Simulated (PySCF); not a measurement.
**NaBr (SMILES [Na][Br]): levels of theory compared**

Wanted: a comparison of 6 runs (HF/STO-3G, HF/3-21G, B3LYP/6-31G*, B2PLYP/cc-pVTZ, wB97M-V/cc-pVTZ, SCS-MP2/cc-pVTZ) of NaBr. Input form: a Python script.

The calculation is run with PySCF 2.14.0.

1 further run of the same task is left out (set aside as unsound or not needed).

**Experimental background.**

The values below are compiled figures from reference works for the free diatomic molecule, not for the rock-salt crystal. They serve as a general guide rather than as fine tests of a calculation.

The equilibrium bond length is $250.2\ \mathrm{pm}$ for $\mathrm{Na^{79}Br}$ [3]; a rounded value of $2.50\ \text{Å}$ is also given [2].

The electric dipole moment is listed as $9.09\ \mathrm{D}$ [2], as $9.12\ \mathrm{D}$ [4] and, for $\mathrm{Na^{79}Br}$, as $30.44 \times 10^{-30}\ \mathrm{C\,m}$ [3]. All three correspond to about $9.1\ \mathrm{D}$.

For the stretching vibration, the harmonic frequency is given as $302\ \mathrm{cm^{-1}}$ [6]. The value of $298.5\ \mathrm{cm^{-1}}$ for $\mathrm{Na^{79}Br}$ [3] is listed as a fundamental but is most likely a harmonic frequency too. Anharmonicity places the true fundamental roughly 2 to 3 $\mathrm{cm^{-1}}$ below the harmonic frequency, so both values are best compared with a calculated harmonic frequency.

The dissociation energy $D_e$ of $\mathrm{Na^{79}Br}$ to neutral atoms is $360\ \mathrm{kJ\,mol^{-1}}$ [3]. An experimental bond energy of $88.5\ \mathrm{kcal\,mol^{-1}}$ [5] is higher by about $10\ \mathrm{kJ\,mol^{-1}}$. Two corrections matter in a comparison with theory. Zero-point motion makes the energy measured from the lowest vibrational level about $2\ \mathrm{kJ\,mol^{-1}}$ smaller than $D_e$. Spin-orbit splitting in the free bromine atom lowers the dissociation limit, so that a calculation without it overestimates the dissociation energy by about $15\ \mathrm{kJ\,mol^{-1}}$.

The electron affinity of the molecule is $0.788 \pm 0.01\ \mathrm{eV}$ [1]. The nuclear quadrupole coupling constant of $^{79}\mathrm{Br}$ has a magnitude of about $58\ \mathrm{MHz}$ [7], a rounded older value.

Sources

[1] a printed reference work, on electron affinities of molecules and radicals
[2] a printed reference work, on thermodynamic properties and molecular dipole moments tables
[3] a printed reference work, on ionic bonding in gas-phase alkali halide molecules
[4] a printed reference work, on molecular shape, bond polarity and dipole moments
[5] a printed reference work, on polar covalence and bond energies of gaseous halides
[6] a printed reference work, on vibrational frequencies versus valence and coordination number
[7] a printed reference work, on nuclear quadrupole coupling in diatomic halides

This is context; the session makes no direct comparison.

## Step 1: The molecule

NaBr: 2 atoms, total charge 0, spin state singlet. SMILES: `[Na][Br]`. The Na1–Br2 distance was set to 2.883 Å, away from the relaxed value.

Bond lengths: Na1–Br2 2.883 Å.

## Step 2: The energy at HF/STO-3G (run 1)

File mol.xyz:

```xyz
2
BrNa
Na     1.387256    -0.493199     0.698575
Br    -1.067110     0.379380    -0.537360
```

File input.py:

```python
from pyscf import gto, scf

molecule = gto.M(
    atom='mol.xyz',
    verbose=4,
    charge=0,
    max_memory=1860,
    basis='sto-3g',
)

myscf = scf.RHF(molecule)
myscf.conv_tol = 1e-10
myscf.kernel()
if not myscf.converged:
    myscf = myscf.newton().run(myscf.mo_coeff, myscf.mo_occ)

e_tot = myscf.e_tot
print('E(%s) = %.9f' % ('HF', e_tot))
```

Run with:

```bash
$ OMP_NUM_THREADS=1 python input.py
```

The program printed:

```text
PySCF version 2.14.0

[... 52 lines left out ...]
converged SCF energy = -2704.54034161653
E(HF) = -2704.540341617
```

Run time: 0.5 s. Hardware: 1 thread of Arm Neoverse V2, shared host; peak memory 0.099 GiB.

## Step 3: A single-point energy at HF/3-21G (run 2)

File run.py:

```python
from pyscf import gto, scf

system = gto.Mole()
system.atom = '''
Na     2.621534    -0.932011     1.320115
Br    -2.016546     0.716924    -1.015463
'''
system.basis = '3-21g'
system.verbose = 3
system.spin = 0
system.unit = 'bohr'
system.max_memory = 1860
system.build()

hf = scf.RHF(system)
hf.conv_tol = 1e-10
hf.kernel()
if not hf.converged:
    hf = hf.newton().run(hf.mo_coeff, hf.mo_occ)

e_tot = hf.e_tot
print('E = %.10f Eh' % e_tot)
```

Run with:

```bash
$ OMP_NUM_THREADS=1 python run.py
```

The program printed:

```text
converged SCF energy = -2720.9773465443
E = -2720.9773465443 Eh
```

Run time: 0.52 s. Hardware: 1 thread of Arm Neoverse V2, shared host; peak memory 0.1 GiB.

## Step 4: The energy at B3LYP/6-31G(d) (spherical functions) (run 3)

File job.py:

```python
from pyscf import gto, dft

molecule = gto.Mole()
molecule.atom = '''
Na   1.387256  -0.493199   0.698575
Br  -1.067110   0.379380  -0.537360
'''
molecule.max_memory = 1860
molecule.basis = '6-31g*'
molecule.verbose = 3
molecule.build()

calc0 = dft.RKS(molecule)
calc0.xc = 'b3lyp'
calc0.grids.level = 5
calc0.conv_tol = 1e-10
calc0.kernel()
if not calc0.converged:
    calc0 = calc0.newton().run(calc0.mo_coeff, calc0.mo_occ)

etot = calc0.e_tot
print('E(%s) = %.9f' % ('B3LYP', etot))
```

Run with:

```bash
$ OMP_NUM_THREADS=1 python job.py
```

The program printed:

```text
converged SCF energy = -2736.23490382512
E(B3LYP) = -2736.234903825
```

It took 3.3 s on 1 thread of Arm Neoverse V2, shared host; peak memory 0.26 GiB.

Runs 4 to 5 aren't shown in full; the table further down has their settings and results.

## Step 5: The energy at SCS-MP2/cc-pVTZ (run 6)

File job.py:

```python
from pyscf import gto, mp

molecule = gto.M(
    atom='''
Na       1.387256      -0.493199       0.698575
Br      -1.067110       0.379380      -0.537360
''',
    max_memory=1860,
    verbose=3,
    basis='cc-pvtz',
    spin=0,
)

myscf = molecule.RHF()
myscf.conv_tol = 1e-10
myscf.kernel()
if not myscf.converged:
    myscf = myscf.newton().run(myscf.mo_coeff, myscf.mo_occ)

pt = mp.MP2(myscf, frozen=10).run()
etot = myscf.e_tot + 1.2 * pt.e_corr_os + pt.e_corr_ss / 3
print('E(%s) = %.9f' % ('SCS-MP2', etot))
```

Run with:

```bash
$ OMP_NUM_THREADS=1 python job.py
```

The program printed:

```text
converged SCF energy = -2734.39752270929
E(RMP2) = -2734.64219256027  E_corr = -0.244669850978477
E(SCS-RMP2) = -2734.62951167054  E_corr = -0.231988961245748
E(SCS-MP2) = -2734.629511671
```

It took 1.8 s on 1 thread of Arm Neoverse V2, shared host; peak memory 0.17 GiB.

## Step 6: The series

| run | level | integration grid | frozen core orbitals | energy (Eh) | dipole moment (D) of the reference | HOMO energy (eV) | LUMO energy (eV) | wall time |
| --- | --- | --- | --- | --- | --- | --- | --- | --- |
| 1 | HF/STO-3G | – | – | -2704.540342 | 12.22 | -3.00 | 9.23 | 0.5 s |
| 2 | HF/3-21G | – | – | -2720.977347 | 10.92 | -8.04 | -0.70 | 0.52 s |
| 3 | B3LYP/6-31G* (spherical functions) | 5 | – | -2736.234904 | 10.20 | -5.54 | -2.44 | 3.3 s |
| 4 | B2PLYP/cc-pVTZ | 5 | 10 | -2736.055155 | 10.66 | -6.83 | -1.65 | 5.7 s |
| 5 | wB97M-V/cc-pVTZ | 5 | – | -2736.407126 | 10.53 | -8.04 | -1.41 | 26 s |
| 6 | SCS-MP2/cc-pVTZ | – | 10 | -2734.629512 | 11.11 | -8.55 | -0.76 | 1.8 s |

## Step 7: Summary of results

| quantity | value |
| --- | --- |
| run 6: total energy | -2734.62951 Eh |
| run 6: dipole moment (Hartree–Fock density) | 11.11 D |
| run 6: HOMO energy (Hartree–Fock orbitals) | -8.55 eV |
| run 6: LUMO energy (Hartree–Fock orbitals) | -0.76 eV |
| run 6: HOMO–LUMO gap (Hartree–Fock orbitals) | 7.79 eV |
| run 6: correlation energy (10 core orbitals frozen) | -232.0 mEh |

**Reading.** Over runs 1, 2, 3, 4, 5 the dipole moment (its size) runs from 10.20 D (B3LYP/6-31G*) to 12.22 D (HF/STO-3G). The two ends differ in method and basis. Over runs 1, 2, 3, 4, 5 the HOMO–LUMO gap runs from 3.10 eV (B3LYP/6-31G*) to 12.23 eV (HF/STO-3G). Totals of different functionals can't be ranked against each other. In run 1 the basis is minimal, so the values are rough. All runs together took 38 s, the longest 26 s.
